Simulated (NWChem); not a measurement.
**KF (SMILES [F][K]): B98/jorge-TZP-DKH (DKH3, esp esp)**

Aim: the energy change on altering one bond length of KF at B98/jorge-TZP-DKH (DKH3, esp esp), from 2 runs. 

Program for the calculation: NWChem 7.3.0.

**Experimental background.**

Gaseous potassium fluoride: measured values for comparison with calculation

These values describe the free diatomic molecule KF, not the rock-salt solid, and all come from reference works.

The equilibrium bond length is 217.2 pm [3]. As an Re value, it can be set directly against the minimum of a computed potential curve.

The electric dipole moment is given as 28.68 × 10⁻³⁰ C m [3] and as 8.60 D [4]. The two are the same to the precision quoted, and they test how well a calculation describes charge transfer and polarisation of the ions.

The stretching frequency is 426.0 cm⁻¹ [3]. The source calls it a fundamental, but it is probably the harmonic constant ωe, which is the value to set against a harmonic calculation. The fundamental of this molecule lies lower than ωe by roughly 5 cm⁻¹.

For dissociation into neutral gaseous atoms, the bond energy at 298 K is 118.1 kcal/mol [1], a figure also given simply as the K–F bond energy [2]. A De of 490 kJ/mol, again to neutral atoms, lies about 4 kJ/mol lower after conversion [3]. A computed energy for separation into K⁺ and F⁻ is a different quantity.

The enthalpy of formation of the gas from the elements at 298.15 K is −77.2 kcal/mol [5]. This is an old compiled value, better suited to a consistency check than to a fine test of a thermochemical method.

Sources

[1] a printed reference work, on bond dissociation energies of gaseous molecules
[2] a printed reference work, on lone pairs, electronegativity and diatomic bond energies
[3] a printed reference work, on ionic bonding in gas-phase alkali halide molecules
[4] a printed reference work, on bond lengths and dipole moments of small molecules
[5] a printed reference work, on thermodynamic tables of gaseous halides and elements

This is context; the session makes no direct comparison.

**1. The molecule**

KF has 2 atoms, charge 0, and is taken as a singlet. As SMILES, `[F][K]`. The shape is that of a PBE0-D4/def2-TZVP optimisation.

Bond lengths: F1–K2 2.188 Å.

**2. A single-point energy at B98/jorge-TZP-DKH (DKH3, esp esp)**

mol.nw reads:

```
start mol
title "FK"
memory 2200 mb

geometry noautosym nocenter noautoz
 F        0.946100      -0.362400       0.470400
 K       -0.916600       0.302200      -0.466300
end

basis spherical bse
 * library jorge-TZP-DKH
end

relativistic
 douglas-kroll dk3
end

dft
 xc becke98
 grid xfine
 mulliken
end

esp
 range 0.4
 spacing 0.035
 recalculate
end

task dft energy
task esp
```

On the command line:

```bash
$ nwchem mol.nw > mol.out
```

What it wrote:

```text
[...]
          Wavefunction type:  closed shell.
          No. of atoms     :     2
          No. of electrons :    28
[...]
          Charge           :     0
          Spin multiplicity:     1
[...]
          AO basis - number of functions:    75
[...]
              XC Information
              --------------
                   Becke 1998 Method XC Functional
                     Hartree-Fock (Exact) Exchange  0.220
                   Becke 1998  Exchange Functional  1.000
                 Becke 1998 Correlation Functional  1.000
[...]
 d= 0,ls=0.0,diis     1   -702.0614642274 -7.43D+02  3.45D-02  2.98D+00     5.1
[...]
 d= 0,ls=0.0,diis     8   -702.1754879097 -3.10D-08  5.46D-06  1.71D-07    19.6
         Total DFT energy =     -702.175487909675
      One electron energy =    -1052.403743694448
           Coulomb energy =      353.083117560870
    Exchange-Corr. energy =      -44.205872698024
 Nuclear repulsion energy =       41.351010921927
[...]
      Total Density - Mulliken Population Analysis
     ---------------------------------------------
    Atom       Charge   Shell Charges
 -----------   ------   -------------------------------------------------------
    1 F    9     9.76   0.59  1.38  0.25  0.91  0.84  2.26  2.06  1.47  0.00  0.00  0.00
    2 K   19    18.24   0.70  0.83  0.42  0.55  1.48  1.17  0.86  0.05 -0.01  0.99  4.35  0.83 -1.92  7.74  0.07  0.03  0.11  0.01
[...]
 Dipole moment                                  3.322378
 Quadrupole moment Qxx                          0.000000
                   Qyy                          0.000000
                   Qzz                         -0.000000
[...]
```

Wall time 23 s (1 thread of AMD EPYC 7B13 (Zen 3), shared host); peak memory 0.12 GiB.

**3. The distorted shape, same level**

fk.xyz reads:

```xyz
2

F      1.411775    -0.528550     0.704575
K     -0.916600     0.302200    -0.466300
```

fk.nw reads:

```
echo
start fk
memory stack 880 mb heap 220 mb global 1100 mb

geometry units angstrom noautosym nocenter noautoz
 load fk.xyz
end

basis spherical bse
 * library jorge-TZP-DKH
end

relativistic
 douglas-kroll dk3
end

dft
 xc becke98
 grid xfine
 mulliken
end

esp
 range 0.4
 spacing 0.035
 recalculate
end

task dft energy
task esp
```

On the command line:

```bash
$ nwchem fk.nw > fk.out
```

What it wrote:

```text
[...]
          Wavefunction type:  closed shell.
          No. of atoms     :     2
          No. of electrons :    28
[...]
          Charge           :     0
          Spin multiplicity:     1
[...]
          AO basis - number of functions:    75
[...]
              XC Information
              --------------
                   Becke 1998 Method XC Functional
                     Hartree-Fock (Exact) Exchange  0.220
                   Becke 1998  Exchange Functional  1.000
                 Becke 1998 Correlation Functional  1.000
[...]
 d= 0,ls=0.0,diis     1   -702.0385334247 -7.35D+02  5.40D-02  2.94D+00     5.0
[...]
 d= 0,ls=0.0,diis     9   -702.1522420960 -6.78D-07  6.49D-06  1.04D-06    21.3
         Total DFT energy =     -702.152242095977
      One electron energy =    -1035.364526185713
           Coulomb energy =      344.291908141533
    Exchange-Corr. energy =      -44.160432789338
 Nuclear repulsion energy =       33.080808737542
[...]
      Total Density - Mulliken Population Analysis
     ---------------------------------------------
    Atom       Charge   Shell Charges
 -----------   ------   -------------------------------------------------------
    1 F    9     9.79   0.59  1.38  0.26  0.91  0.85  2.25  2.01  1.55  0.00  0.00  0.00
    2 K   19    18.21   0.70  0.83  0.42  0.54  1.48  1.17  0.86  0.10 -0.02  0.99  4.35  0.83 -1.88  7.70  0.06  0.01  0.08  0.00
[...]
 Dipole moment                                  4.311146
 Quadrupole moment Qxx                          0.000000
                   Qyy                         -0.000000
                   Qzz                          0.000000
[...]
```

Wall time 24 s (1 thread of AMD EPYC 7B13 (Zen 3), shared host); peak memory 0.12 GiB.

**4. Summary of results**

At B98/jorge-TZP-DKH (DKH3, esp esp):

```
                                                         quantity          value
                                        first shape: total energy  -702.17549 Eh
                                       first shape: dipole moment         8.56 D
                                         first shape: HOMO energy       -5.95 eV
                                         first shape: LUMO energy       -1.12 eV
                                       first shape: HOMO–LUMO gap        4.84 eV
                                    distorted shape: total energy  -702.15224 Eh
                                   distorted shape: dipole moment        11.15 D
                                     distorted shape: HOMO energy       -4.89 eV
                                     distorted shape: LUMO energy       -1.55 eV
                                   distorted shape: HOMO–LUMO gap        3.34 eV
energy change with the F1–K2 bond stretched from 2.188 to 2.735 Å       0.633 eV
```

What this shows: With the F1–K2 bond stretched from 2.188 to 2.735 Å the energy rises by 0.63 eV (14.6 kcal/mol). The first shape isn't relaxed at this level, so the change isn't measured from a minimum.
